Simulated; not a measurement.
# BeTe: what the functional changes, part 2 of 2

How much do pressure and electronic structure of BeTe hang on the functional? The cell is held and solved under LDA, PBEsol, r²SCAN. Some runs scale the volume too.

Several functionals; a cell built from a prototype (zincblende type), not taken from measurement. The steps go on from the part before.

### 6 PBEsol, LAPW, volume × 0.96

File input.yaml:

```yaml
crystal:
  lattice:
    - [0.0, 2.7939934884, 2.7939934884]
    - [2.7939934884, 0.0, 2.7939934884]
    - [2.7939934884, 2.7939934884, 0.0]
  atoms:
    - { symbol: Be, position: [0.0, 0.0, 0.0] }
    - { symbol: Te, position: [0.25, 0.25, 0.25] }
kpoints:
  mp_grid: { grid: [11, 11, 11] }
scf:
  occupations: { method: fermi_dirac, width: 0.08 }
hamiltonian:
  xc: pbesol
  pseudopotentials: { kind: all_electron, lapw: { basis_error: 0.0005 } }
output:
  forces: true
  stress: true
  eigenvalues: true
```

What it wrote (excerpt; [...] marks lines left out):

```text
LAPW: plane waves up to 7.992 Å⁻¹, error target 5.0e-4 eV per atom; small_component_spin mean_spin; Be in spheres of 0.965 Å, 4 of its electrons in bands, Dirac shells []; Te in spheres of 1.455 Å, 24 of its electrons in bands, Dirac shells []
[...]
Pseudopotentials: kind: all_electron
Pseudopotential: Be, LAPW, valence charge 4, Koelling and Harmon's equation, gaussian nucleus
Pseudopotential: Te, LAPW, valence charge 24, Koelling and Harmon's equation, gaussian nucleus
Functional definition: PBEsol
[...]
Crystal: 2 atoms, lattice volume = 43.622 Å³
Basis set: ecut = 243.3253348080603 eV, 339 PW (Γ), exchange–correlation at level 2
Bands: 18, of which v1, the nominal top of the filled ones, is band 14 counted from 1 (13 counted from 0)
Symmetry: 24 space group operations
Space group: F-43m (ITA 216), of the structure as read, at distance tolerance 3.5e-5 Å
[...]
SCF iter   6: F=-185206.152779 eV  HF=-185206.152779 eV  |F-HF|=3.85e-8  |Δ(HF+E_count)|=   2.70e-6  Δρ=8.55e-6  dr2=2.02e-8  ethr=1.19e-8  ⟨swp⟩=2.9  Hψ=2875  notcnv=0
[...]
SCF converged after 6 iterations
Free energy (F): -185206.152779 eV
[...]
E sigma→0 (E₀):  -185206.152779 eV
Entropy (-TS):   -0.000000 eV (-0.000 meV/atom)
Fermi energy:    10.207455 eV
[...]
--- Forces (eV/Å), atoms counted from 1 ---
  atom   1  Be     0.00000000     0.00000000    -0.00000000
  atom   2  Te    -0.00000000    -0.00000000     0.00000000
[...]
--- Stress (GPa, compression-positive) ---
        0.542789       0.000000      -0.000000
        0.000000       0.542789       0.000000
       -0.000000       0.000000       0.542789
  P = ⅓ Tr σ = 0.5428 GPa (5.428 kbar)
--- Band table (eV; the first three rows and the last of 56) ---
  k-point 0: bands = ["-149.3618", "-99.4679", "-99.4679", "-99.4679", "-90.2795", "-26.9350", "-26.9350", "-26.9350", "-26.9196", "-26.9196", "-3.2064", "9.2841", "9.2841", "9.2841", "12.8853", "12.8853", "12.8853", "13.1839"]
[...]
```

Run time: 14 s. Hardware: 1 thread, shared host.

Result: pressure 0.54 GPa; gap on the k mesh 1.84 eV (an odd mesh misses the zone boundary).

### 7 PBEsol, PAW, volume × 0.96

Edit input.yaml of step 6 so:

```diff
@@ -14,3 +14,3 @@
   xc: pbesol
-  pseudopotentials: { kind: all_electron, lapw: { basis_error: 0.0005 } }
+  pseudopotentials: { kind: paw }
 output:
@@ -19 +19,2 @@
   eigenvalues: true
+  efg: { contact_densities: true }
```

What it wrote (excerpt; [...] marks lines left out):

```text
Te: output.efg is read without spin–orbit coupling, which moves field gradients at and beside such atoms by some per cent and up to a factor of two; PAW files take it under magnetization.noncollinear and magnetization.spin_orbit
[...]
[... 4 set-up lines as earlier in the session ...]
[...]
Crystal: 2 atoms, lattice volume = 43.622 Å³
Basis set: ecut = 420 eV, 869 PW (Γ), exchange–correlation on 54×54×54 points (8 copies of the dense FFT grid, shifted against one another)
Bands: 13, of which v1, the nominal top of the filled ones, is band 9 counted from 1 (8 counted from 0)
[... 2 set-up lines as earlier in the session ...]
[...]
--- Forces (eV/Å), atoms counted from 1 ---
  atom   1  Be     0.00000000     0.00000000     0.00000000
  atom   2  Te     0.00000000    -0.00000000    -0.00000000
[...]
--- Stress (GPa, compression-positive) ---
        0.545842       0.000000       0.000000
        0.000000       0.545842       0.000000
       -0.000000       0.000000       0.545842
  P = ⅓ Tr σ = 0.5458 GPa (5.458 kbar)
--- PAW observables at the nuclei: V_zz in 10²¹ V/m², potentials from the cell's mean, atoms counted from 1 ---
  atom   1  Be V_zz =    -0.000000   η = 0.0000   by run symmetry: forbidden
            electrostatic potential = -242.682417 V   contact ρ = 235.725521 e/Å³
  atom   2  Te V_zz =    +0.000000   η = 0.0000   by run symmetry: forbidden
            electrostatic potential = -8646.638080 V   contact ρ = 1466617.635385 e/Å³
--- Band table (eV; the first three rows and the last of 56) ---
  k-point 0: bands = ["-28.5961", "-28.5961", "-28.5961", "-28.5810", "-28.5810", "-4.8620", "7.6290", "7.6290", "7.6290", "11.2300", "11.2300", "11.2300", "11.5273"]
[...]
```

Wall time 4.5 s (1 thread, shared host).

Read from it: pressure 0.55 GPa; gap on the k mesh 1.84 eV (an odd mesh misses the zone boundary).

### 8 r²SCAN, LAPW

File input.yaml:

```yaml
crystal:
  lattice:
    - [0.0, 2.8322721284, 2.8322721284]
    - [2.8322721284, 0.0, 2.8322721284]
    - [2.8322721284, 2.8322721284, 0.0]
  atoms:
    - { symbol: Be, position: [0.0, 0.0, 0.0] }
    - { symbol: Te, position: [0.25, 0.25, 0.25] }
kpoints:
  mp_grid: { grid: [11, 11, 11] }
  band_path:
    path:
      - [0.0, 0.0, 0.0]
      - [-0.5, -0.5, 0.0]
      - [-0.375, -0.375, 0.25]
      - [-0.375, 0.0, 0.375]
      - [0.0, 0.0, 0.0]
      - [0.0, 0.0, 0.5]
      - [-0.5, -0.25, 0.25]
      - [-0.5, -0.5, 0.0]
    npoints: 5
scf:
  occupations: { method: fermi_dirac, width: 0.08 }
hamiltonian:
  xc: r2scan
  pseudopotentials: { kind: all_electron, lapw: { basis_error: 0.0005 } }
output:
  forces: true
  stress: true
  eigenvalues: true
```

What it wrote (excerpt; [...] marks lines left out):

```text
LAPW: plane waves up to 7.844 Å⁻¹, error target 5.0e-4 eV per atom; small_component_spin mean_spin; Be in spheres of 0.978 Å, 4 of its electrons in bands, Dirac shells []; Te in spheres of 1.475 Å, 24 of its electrons in bands, Dirac shells []
[...]
[... 3 set-up lines as earlier in the session ...]
Functional definition: r2SCAN
[...]
Crystal: 2 atoms, lattice volume = 45.440 Å³
Basis set: ecut = 234.40482230142302 eV, 339 PW (Γ), exchange–correlation at level 3
Bands: 18, of which v1, the nominal top of the filled ones, is band 14 counted from 1 (13 counted from 0)
[... 2 set-up lines as earlier in the session ...]
[...]
NSCF: frozen V_eff on 36 k-points
SCF converged after 6 iterations
Free energy (F): -185312.948298 eV
[...]
E sigma→0 (E₀):  -185312.948298 eV
Entropy (-TS):   -0.000000 eV (-0.000 meV/atom)
Fermi energy:    9.805711 eV
[...]
--- Forces (eV/Å), atoms counted from 1 ---
  atom   1  Be     0.00000000     0.00000000     0.00000000
  atom   2  Te    -0.00000000    -0.00000000     0.00000000
[...]
--- Stress (GPa, compression-positive) ---
       -0.209633      -0.000000      -0.000000
       -0.000000      -0.209633       0.000000
       -0.000000       0.000000      -0.209633
  P = ⅓ Tr σ = -0.2096 GPa (-2.096 kbar)
--- Band table (eV; the first three rows and the last of 56) ---
  k-point 0: bands = ["-154.1331", "-103.0171", "-103.0171", "-103.0171", "-94.3402", "-28.3919", "-28.3919", "-28.3919", "-28.3738", "-28.3738", "-4.0660", "8.6033", "8.6033", "8.6033", "12.6467", "12.6467", "12.6467", "12.9648"]
[...]
```

It took 20 s on 1 thread, shared host.

Read from it: pressure -0.21 GPa; gap 2.38 eV, indirect from Γ to X.

### 9 r²SCAN, PAW

Edit input.yaml of step 8 so:

```diff
@@ -25,3 +25,3 @@
   xc: r2scan
-  pseudopotentials: { kind: all_electron, lapw: { basis_error: 0.0005 } }
+  pseudopotentials: { kind: paw }
 output:
@@ -30 +30,2 @@
   eigenvalues: true
+  efg: { contact_densities: true }
```

What it wrote (excerpt; [...] marks lines left out):

```text
Te: output.efg is read without spin–orbit coupling, which moves field gradients at and beside such atoms by some per cent and up to a factor of two; PAW files take it under magnetization.noncollinear and magnetization.spin_orbit
[...]
[... 1 set-up line as earlier in the session ...]
Pseudopotential: Be, paw, valence charge 2, recommended cutoff 500 eV (meta_gga)
Pseudopotential: Te, paw, valence charge 16, recommended cutoff 500 eV (meta_gga)
[... 1 set-up line as earlier in the session ...]
[...]
Crystal: 2 atoms, lattice volume = 45.440 Å³
Basis set: ecut = 500 eV, 1139 PW (Γ), exchange–correlation on 120×120×120 points (64 copies of the dense FFT grid, shifted against one another)
Bands: 13, of which v1, the nominal top of the filled ones, is band 9 counted from 1 (8 counted from 0)
[... 2 set-up lines as earlier in the session ...]
[...]
--- Forces (eV/Å), atoms counted from 1 ---
  atom   1  Be     0.00000000    -0.00000000     0.00000000
  atom   2  Te     0.00000000    -0.00000000    -0.00000000
[...]
--- Stress (GPa, compression-positive) ---
       -0.232764       0.000000      -0.000000
       -0.000000      -0.232764       0.000000
       -0.000000       0.000000      -0.232764
  P = ⅓ Tr σ = -0.2328 GPa (-2.328 kbar)
--- PAW observables at the nuclei: V_zz in 10²¹ V/m², potentials from the cell's mean, atoms counted from 1 ---
  atom   1  Be V_zz =    -0.000000   η = 0.0000   by run symmetry: forbidden
            electrostatic potential = -241.577499 V   contact ρ = 237.671873 e/Å³
  atom   2  Te V_zz =    -0.000000   η = 0.0000   by run symmetry: forbidden
            electrostatic potential = -8646.190833 V   contact ρ = 1467784.729373 e/Å³
--- Band table (eV; the first three rows and the last of 56) ---
  k-point 0: bands = ["-29.9812", "-29.9812", "-29.9812", "-29.9632", "-29.9632", "-5.6564", "7.0148", "7.0148", "7.0148", "11.0587", "11.0587", "11.0587", "11.3747"]
[...]
```

It took 11 s on 1 thread, shared host.

In short: pressure -0.23 GPa; gap 2.38 eV, indirect from Γ to X.

### 10 Functionals side by side

```
                        run  pressure (GPa)  gap on the k mesh (eV)  SCF cycles, all passes
                  LDA, LAPW           -3.33                    1.95                       6
                   LDA, PAW           -3.34                    1.95                       6
               PBEsol, LAPW           -1.81                    1.94                       6
                PBEsol, PAW           -1.81                    1.94                       6
PBEsol, LAPW, volume × 0.96            0.54                    1.84                       6
 PBEsol, PAW, volume × 0.96            0.55                    1.84                       6
               r²SCAN, LAPW           -0.21                    2.40                       6
                r²SCAN, PAW           -0.23                    2.40                       6
```

Highest filled and lowest empty level at the labelled points (eV from each run's valence-band top):

```csv
point,LDA top,LDA bottom,PBEsol top,PBEsol bottom,r²SCAN top,r²SCAN bottom
Γ,0.00,3.57,0.00,3.61,0.00,4.04
X,-2.57,1.93,-2.59,1.91,-2.68,2.38
U,-2.17,2.68,-2.18,2.66,-2.26,3.11
K,-2.17,2.68,-2.18,2.66,-2.26,3.11
Γ,0.00,3.57,0.00,3.61,0.00,4.04
L,-1.10,3.01,-1.10,3.00,-1.14,3.50
W,-3.13,5.20,-3.15,5.18,-3.22,5.68
X,-2.57,1.93,-2.59,1.91,-2.68,2.38
```

### 11 Outcome

The summary covers parts 1 to 2.

| quantity | value |
| --- | --- |
| pressure, LDA (LAPW) | -3.33 GPa |
| pressure, PBEsol (LAPW) | -1.81 GPa |
| pressure, r²SCAN (LAPW) | -0.21 GPa |
| pressure, PBEsol, LAPW, volume × 0.96 | 0.54 GPa |
| gap, LDA | 1.93 eV |
| gap, PBEsol | 1.91 eV |
| gap, r²SCAN | 2.38 eV |

What this shows: LAPW pressures run LDA (-3.3 GPa) < PBEsol (-1.8 GPa) < r²SCAN (-0.2 GPa); a lower pressure means a smaller equilibrium volume. Gaps: PBEsol 1.91, LDA 1.93, r²SCAN 2.38 eV. These are Kohn-Sham gaps without spin-orbit coupling, though the cell holds Te, where it can shift gaps by tenths of an eV. A straight line through the two PBEsol volumes puts zero pressure near 22.02 Å³/atom. Over the pairs set side by side here (LDA, PBEsol, PBEsol, r²SCAN), PAW stays within 0.02 GPa of LAPW. Spin-orbit coupling is left out, though the cell holds Te; in elements this heavy it can shift bands and gaps by tenths of an eV.
